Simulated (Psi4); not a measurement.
# A workflow on PO (Phosphorus monoxide)

Wanted: a geometry optimisation (UBLYP-D4/6-31+G*), then the harmonic vibrations, then the energy (UMP2/cc-pVTZ) of PO (Phosphorus monoxide). 

The results are computed with Psi4 1.11.

**What is known from experiment.**

Q: How long is the bond?
A: Ultraviolet spectroscopy gives an equilibrium length $r_e = 1.4759$ Å [6]. An older compiled distance is $147.4$ pm [5]. Another old value, $1.449$ Å [4], is too short: it disagrees with the rotational constant below, whereas $1.4759$ Å fits it.

Q: What is the rotational constant?
A: For $^{31}\mathrm{P}^{16}\mathrm{O}$ in its $X\,^2\Pi$ ground state, the compiled $B_e$ is $0.7337$ cm$^{-1}$ [1].

Q: How far is the ground state split?
A: The two components of $X\,^2\Pi$ lie $223.8$ cm$^{-1}$ apart, an old value read from the heads of electronic bands [8].

Q: How strongly does PO bind an electron?
A: Compiled electron affinities of the neutral radical are $1.092$ eV [3] and $1.11$ eV [2], the latter being the older value. Spin-orbit coupling lowers neutral PO by half the doublet splitting, so a calculation without it overestimates the affinity by roughly $0.01$ eV on this account.

Q: How strong is the bond?
A: The compiled bond energy is $141$ kcal/mol [7]. Zero-point vibration takes up roughly $2$ kcal/mol of the well depth, so a static calculation should give a larger figure than a dissociation energy counted from the lowest vibrational level.

Sources

[1] a printed reference work, on spectroscopic constants of diatomic molecules
[2] a printed reference work, on molecular dipole moments, polarizabilities and electron affinities
[3] a printed reference work, on electron affinities of atoms and small molecules
[4] a printed reference work, on dissociation energies and lengths of chemical bonds
[5] a printed reference work, on bond energies and lengths of gaseous monoxides
[6] a printed reference work, on gas-phase molecular structures of inorganic molecules
[7] a printed reference work, on lone pairs, electronegativity and diatomic bond energies
[8] a printed reference work, on spectroscopic constants of diatomic molecules

The runs below aren't set against these values.

## (1) The system as given

PO: 2 atoms, total charge 0, spin state doublet. As SMILES, `O=[P]`. The coordinates come from a PBE0-D4/def2-TZVP relaxation. The run starts from this shape.

Bond lengths: O1–P2 1.474 Å.

## (2) A structure relaxation at UBLYP-D4/6-31+G(d) (density fitting, Cartesian functions) (run 1)

job.inp reads:

```
memory 1600 mb

molecule {
  0 2
  O      0.000000     0.000000    -0.009450
  P      0.000000     0.000000     1.464540
}

set basis 6-31+G*
set reference uks
set geom_maxiter 60

e_tot = opt("blyp-d4")
```

Command:

```
$ psi4 -n 1 job.inp job.out
```

job.out:

```text
Psi4 1.11 release

gradient() will perform analytic gradient computation.

   => Loading Basis Set <=

    Name: 6-31+G*
    Role: ORBITAL
    Keyword: BASIS

   => BLYP-D4(BJ,EEQ)ATM: Empirical Dispersion <=

        a1 =       0.444889
        a2 =       4.093301
       alp =      16.000000
        s6 =       1.000000
        s8 =       2.340767
        s9 =       1.000000
        ga =       3.000000
        gc =       2.000000
        wf =       6.000000

         ---------------------------------------------------------
                                   SCF
                              UKS Reference
                        1 Threads,   1525 MiB Core
         ---------------------------------------------------------

  ==> Geometry <==

    Molecular point group: c2v
    Full point group: C_inf_v

    Geometry (in Angstrom), charge = 0, multiplicity = 2:

       Center              X                  Y                   Z               Mass
    ------------   -----------------  -----------------  -----------------  -----------------
         O            0.000000000000     0.000000000000    -0.972031122345    15.994914619570
         P            0.000000000000     0.000000000000     0.501958877655    30.973761998420

  Running in c2v symmetry.

  Rotational constants: A = ************  B =      0.73560  C =      0.73560 [cm^-1]
  Rotational constants: A = ************  B =  22052.63887  C =  22052.63887 [MHz]
  Nuclear repulsion =   43.081204947387704

  Charge       = 0
  Multiplicity = 2
  Electrons    = 23
  Nalpha       = 12
  Nbeta        = 11

  ==> Algorithm <==

  SCF Algorithm Type is DF.
  DIIS enabled.
  MOM disabled.
  Fractional occupation disabled.
  Guess Type is SAD.
  Energy threshold   = 1.00e-08
  Density threshold  = 1.00e-08
  Integral threshold = 1.00e-12

  ==> Primary Basis <==

  Basis Set: 6-31+G*
    Blend: 6-31+G*
    Number of shells: 18
    Number of basis functions: 42
    Number of Cartesian functions: 42
    Spherical Harmonics?: false
    Max angular momentum: 2

  ==> DFT Potential <==

   => LibXC <=

    Version 7.1.2

   => Composite Functional: BLYP-D4BJEEQATM <=

    BLYP GGA Exchange-Correlation Functional

    Deriv               =              1
    GGA                 =           TRUE
    Meta                =          FALSE

    Exchange Hybrid     =          FALSE
    MP2 Hybrid          =          FALSE

   => Exchange Functionals <=

    1.0000     XC_GGA_X_B88

   => Correlation Functionals <=

    1.0000     XC_GGA_C_LYP

   => LibXC Density Thresholds  <==

    XC_GGA_C_LYP:  1.00E-14
    XC_GGA_X_B88:  1.00E-15

   => Molecular Quadrature <=

    Radial Scheme          =       TREUTLER
    Pruning Scheme         =           NONE
    Nuclear Scheme         =       TREUTLER

    Blocking Scheme        =         OCTREE
    BS radius alpha        =              1
    Pruning alpha          =              1
    Radial Points          =             75
    Spherical Points       =            302
    Total Points           =          44336
    Total Blocks           =            411
    Max Points             =            254
    Max Functions          =             42
    Weights Tolerance      =       1.00E-15

   => Loading Basis Set <=

    Name: (6-31+G* AUX)
    Role: JKFIT
    Keyword: DF_BASIS_SCF

  ==> Integral Setup <==

  DFHelper Memory: AOs need 0.004 GiB; user supplied 1.068 GiB.
  SCF_SUBTYPE=INCORE selected. In-core MEM_DF algorithm will be used.
  Using in-core AOs.

  ==> MemDFJK: Density-Fitted J/K Matrices <==

    J tasked:                   Yes
    K tasked:                    No
    wK tasked:                   No
    Memory [MiB]:              1093
    Algorithm:                 Core
    Schwarz Cutoff:           1E-12
    Mask sparsity (%):       0.1134
    Fitting Condition:        1E-10

   => Auxiliary Basis Set <=

  Basis Set: (6-31+G* AUX)
    Blend: HEAVY-AUG-CC-PVDZ-JKFIT
    Number of shells: 68
    Number of basis functions: 251
    Number of Cartesian functions: 251
    Spherical Harmonics?: false
    Max angular momentum: 3

  Cached 100.0% of DFT collocation blocks in 0.050 [GiB].

  Minimum eigenvalue in the overlap matrix is 3.4080537444E-03.
  Reciprocal condition number of the overlap matrix is 5.6201491845E-04.
    Using symmetric orthogonalization.

  ==> Pre-Iterations <==

  SCF Guess: Superposition of Atomic Densities via on-the-fly atomic UHF (no occupation information).

   -------------------------
    Irrep   Nso     Nmo
   -------------------------
     A1        22      22
     A2         2       2
     B1         9       9
     B2         9       9
   -------------------------
    Total      42      42
   -------------------------

  ==> Iterations <==

                           Total Energy        Delta E     RMS |[F,P]|

   @DF-UKS iter SAD:  -416.22928284375200   -4.16229e+02   0.00000e+00
    Occupation by irrep:
             A1    A2    B1    B2
    DOCC [     7,    0,    2,    2 ]
    SOCC [     1,    0,    0,    0 ]
    NA   [     8,    0,    2,    2 ]
    NB   [     7,    0,    2,    2 ]

   @DF-UKS iter   1:  -416.22254833847609    6.73451e-03   3.33738e-02 DIIS/ADIIS
    Occupation by irrep:
             A1    A2    B1    B2
    DOCC [     7,    0,    2,    2 ]
    SOCC [     0,    0,    1,    0 ]
    NA   [     7,    0,    3,    2 ]
    NB   [     7,    0,    2,    2 ]

[... 2 lines left out ...]
   @DF-UKS iter   4:  -416.51556494730153   -6.17948e-01   6.28365e-03 DIIS/ADIIS
[... 2 lines left out ...]
   @DF-UKS iter   7:  -416.52575904327563   -7.55978e-06   1.44024e-05 DIIS
[... 2 lines left out ...]
   @DF-UKS iter  10:  -416.52575918132754   -2.13345e-09   3.23875e-07 DIIS
[... 2 lines left out ...]
   @DF-UKS iter  13:  -416.52575918145322    0.00000e+00   2.93136e-09 DIIS
[... 10 lines left out ...]
   @S^2 Expected:                7.500000000E-01
[... 2 lines left out ...]
   @S   Observed:                5.000000000E-01
[... 46 lines left out ...]
    Nuclear Repulsion Energy =             43.0812049473877039
[... 2 lines left out ...]
    DFT Exchange-Correlation Energy =     -31.7427384576226856
[... 2 lines left out ...]
    Total Energy =                       -416.5257591814532248
[... 25 lines left out ...]
 Dipole Z            :          1.2536043           -0.4665088            0.7870956
[... 106 lines left out ...]
	Measures of convergence in internal coordinates in au.
[... 78 lines left out ...]
    Weights Tolerance      =       1.00E-15
[... 45 lines left out ...]
   @DF-UKS iter   1:  -416.52766280596802   -1.70140e-02   6.85877e-04 DIIS/ADIIS
[... 2 lines left out ...]
   @DF-UKS iter   4:  -416.52784824259288   -6.49481e-05   4.67052e-05 DIIS
[... 2 lines left out ...]
   @DF-UKS iter   7:  -416.52784898987414   -2.30671e-10   9.11485e-08 DIIS
[... 2 lines left out ...]
   @DF-UKS iter  10:  -416.52784898988330   -5.11591e-13   5.96405e-09 DIIS
[... 10 lines left out ...]
   @S^2 Expected:                7.500000000E-01
[... 2 lines left out ...]
   @S   Observed:                5.000000000E-01
[... 12 lines left out ...]
    Nuclear Repulsion Energy =             42.1394366338876907
[... 2 lines left out ...]
    DFT Exchange-Correlation Energy =     -31.7205780423787793
[... 2 lines left out ...]
    Total Energy =                       -416.5278489898832959
[... 25 lines left out ...]
 Dipole Z            :          1.3065539           -0.4769347            0.8296192
[... 75 lines left out ...]
	Measures of convergence in internal coordinates in au.
[... 67 lines left out ...]
    Weights Tolerance      =       1.00E-15
[... 22 lines left out ...]
   @DF-UKS iter   1:  -416.52801412881479   -6.36252e-03   2.55134e-04 DIIS/ADIIS
[... 2 lines left out ...]
   @DF-UKS iter   4:  -416.52803967978934   -8.95718e-06   1.99511e-05 DIIS
[... 2 lines left out ...]
   @DF-UKS iter   7:  -416.52803981484328   -2.24532e-11   3.92717e-08 DIIS
[... 2 lines left out ...]
  Energy and wave function converged.
[... 10 lines left out ...]
   @S^2 Observed:                7.517551468E-01
[... 3 lines left out ...]
    Final Occupation by Irrep:
[... 11 lines left out ...]
    One-Electron Energy =                -657.8605160940687711
[... 2 lines left out ...]
    Empirical Dispersion Energy =          -0.0016353784474146
[... 25 lines left out ...]
 Dipole X            :          0.0000000            0.0000000            0.0000000
[... 41 lines left out ...]
    Weights Tolerance      =       1.00E-15
[... 40 lines left out ...]
	   Step    Total Energy     Delta E     Max Force     RMS Force      Max Disp      RMS Disp
[... 82 lines left out ...]
                           Total Energy        Delta E     RMS |[F,P]|
[... 3 lines left out ...]
   @DF-UKS iter   2:  -416.52804002225110    2.57986e-06   1.01154e-04 DIIS/ADIIS
[... 2 lines left out ...]
   @DF-UKS iter   5:  -416.52804303511243   -2.44540e-09   1.84067e-07 DIIS
[... 2 lines left out ...]
  Energy and wave function converged.
[... 8 lines left out ...]
   @Spin Contamination Metric:   1.757482522E-03
   @S^2 Expected:                7.500000000E-01
   @S^2 Observed:                7.517574825E-01
   @S   Expected:                5.000000000E-01
   @S   Observed:                5.000000000E-01

    Orbital Energies [Eh]
    ---------------------

    Alpha Occupied:

       1A1   -76.472329     2A1   -18.853747     3A1    -6.387504
       1B2    -4.616892     4A1    -4.610803     1B1    -4.610710
       5A1    -0.929131     6A1    -0.507442     2B2    -0.348063
       2B1    -0.346805     7A1    -0.346060     3B1    -0.166540

    Alpha Virtual:

       3B2    -0.162289     8A1    -0.026722     9A1     0.001147
       4B1     0.037129     4B2     0.039451    10A1     0.087377
      11A1     0.169893     5B2     0.178306     5B1     0.180478
[... 6 lines of this table left out ...]
      20A1     2.646470    21A1     3.340214    22A1     3.768217

    Beta Occupied:

       1A1   -76.469732     2A1   -18.847655     3A1    -6.384939
       1B2    -4.615384     4A1    -4.609367     1B1    -4.603220
       5A1    -0.917870     6A1    -0.487099     2B2    -0.342422
       7A1    -0.333883     2B1    -0.318414

    Beta Virtual:

       3B2    -0.152585     3B1    -0.122613     8A1    -0.021099
       9A1     0.004488     4B2     0.040071     4B1     0.044479
      10A1     0.092090    11A1     0.171380     5B2     0.178339
[... 6 lines of this table left out ...]
       9B1     1.932123    20A1     2.654243    21A1     3.351984
      22A1     3.778732

    Final Occupation by Irrep:
             A1    A2    B1    B2
    DOCC [     7,    0,    2,    2 ]
    SOCC [     0,    0,    1,    0 ]
    NA   [     7,    0,    3,    2 ]
    NB   [     7,    0,    2,    2 ]

  @DF-UKS Final Energy:  -416.52804303513096

   => Energetics <=

    Nuclear Repulsion Energy =             41.7524916408370359
    One-Electron Energy =                -657.7724528275912235
    Two-Electron Energy =                 231.2051967152558518
    DFT Exchange-Correlation Energy =     -31.7116432581173910
    Empirical Dispersion Energy =          -0.0016353055151611
    VV10 Nonlocal Energy =                  0.0000000000000000
    Total Energy =                       -416.5280430351309633

  UHF NO Occupations:
  HONO-2 :    2 B1 1.9997064
  HONO-1 :    7 A1 1.9995057
  HONO-0 :    3 B1 1.0000000
  LUNO+0 :    8 A1 0.0004943
  LUNO+1 :    4 B1 0.0002936
  LUNO+2 :    3 B2 0.0000531
  LUNO+3 :    9 A1 0.0000312

Computation Completed

Properties will be evaluated at   0.000000,   0.000000,   0.000000 [a0]

Properties computed using the SCF density matrix

 Multipole Moments:

 ------------------------------------------------------------------------------------
     Multipole            Electronic (a.u.)      Nuclear  (a.u.)        Total (a.u.)
 ------------------------------------------------------------------------------------

 L = 1.  Multiply by 2.5417464519 to convert [e a0] to [Debye]
 Dipole X            :          0.0000000            0.0000000            0.0000000
 Dipole Y            :          0.0000000            0.0000000            0.0000000
 Dipole Z            :          1.3284723           -0.4813548            0.8471176
 Magnitude           :                                                    0.8471176

 ------------------------------------------------------------------------------------

	total time  =          1 seconds =       0.02 minutes

         ------------------------------------------------------------
                                   SCF GRAD
         ------------------------------------------------------------

  ==> Geometry <==

    Molecular point group: c2v
    Full point group: C_inf_v

    Geometry (in Angstrom), charge = 0, multiplicity = 2:

       Center              X                  Y                   Z               Mass
    ------------   -----------------  -----------------  -----------------  -----------------
         O            0.000000000000     0.000000000000    -1.002964622021    15.994914619570
         P            0.000000000000     0.000000000000     0.517933000728    30.973761998420

  Nuclear repulsion =   41.752491640837036

   => Molecular Quadrature <=

    Radial Scheme          =       TREUTLER
    Pruning Scheme         =           NONE
    Nuclear Scheme         =       TREUTLER

    Blocking Scheme        =         OCTREE
    BS radius alpha        =              1
    Pruning alpha          =              1
    Radial Points          =             75
    Spherical Points       =            302
    Total Points           =          44338
    Total Blocks           =            413
    Max Points             =            256
    Max Functions          =             42
    Weights Tolerance      =       1.00E-15

  -Total Gradient:
     Atom            X                  Y                   Z
    ------   -----------------  -----------------  -----------------
       1       -0.000000000000     0.000000000000     0.000259990498
       2        0.000000000000     0.000000000000    -0.000230951543

	total time  =          0 seconds =       0.00 minutes

    			-----------------------------------------

    			 OPTKING 3.0: for geometry optimizations

    			        with contributions from

    			-----------------------------------------

	                            ===> Fragment 1 <==

	 Z (Atomic Numbers)          Masses                          Geom
	       8.000000            15.994915          0.00000000  0.00000000 -1.89532845
	      15.000000            30.973762          0.00000000  0.00000000  0.97875152

	 - Coordinate -           - BOHR/RAD -       - ANG/DEG -
	 R(1,2)           =         2.874080           1.520898

	        --- Internal Coordinate Step in ANG or DEG, aJ/ANG or AJ/DEG ---
	-------------------------------------------------------------------------------
	           Coordinate      Previous         Force          Change          New
	           ----------      --------        ------          ------        ------
	               R(1,2)       1.52090        0.00202        0.00022       1.52111
	-------------------------------------------------------------------------------

	                                 ==> Convergence Check <==

	Measures of convergence in internal coordinates in au.

	Criteria marked as inactive (o), active & met (*), and active & unmet ( ).

	----------------------------------------------------------------------------------------------
	   Step    Total Energy     Delta E     Max Force     RMS Force      Max Disp      RMS Disp
	----------------------------------------------------------------------------------------------
	  Convergence Criteria     1.00e-06 *    3.00e-04 *             o    1.20e-03 *             o
	----------------------------------------------------------------------------------------------
	     4    -416.52804304   -3.22e-06      2.45e-04 *    2.45e-04 o    4.07e-04 *    4.07e-04 o  ~
	----------------------------------------------------------------------------------------------

Next Geometry in Ang
	Fragment 1 (Ang)

	    O   0.0000000000   0.0000000000  -1.0030722634
	    P   0.0000000000   0.0000000000   0.5180406421

    Final optimized geometry and variables:
    Molecular point group: c2v
    Full point group: C_inf_v

    Geometry (in Angstrom), charge = 0, multiplicity = 2:

    O            0.000000000000     0.000000000000    -1.002964622021
    P            0.000000000000     0.000000000000     0.517933000728

    Psi4 run time: 0:00:10.50

[set-up sections that repeat, and orbital energies of the middle runs, are left out above]
```

On the terminal:

```text
Optimizer: Optimization complete!
```

It took 12 s on 1 thread of Intel Xeon Platinum 8259CL at 2.50GHz (Skylake/Cascade Lake), shared host; peak memory 0.28 GiB.

Steps, from the record of the run:

```
step  energy from the first frame kept (eV)  largest force (eV/Å)
   0                                 0.0000                2.7640
   1                                -0.0569                0.7542
   2                                -0.0621                0.0962
   3                                -0.0621                0.0134
```

After the run. Bond lengths: O1–P2 1.521 Å.

(Part 1 of 2 ends here.)
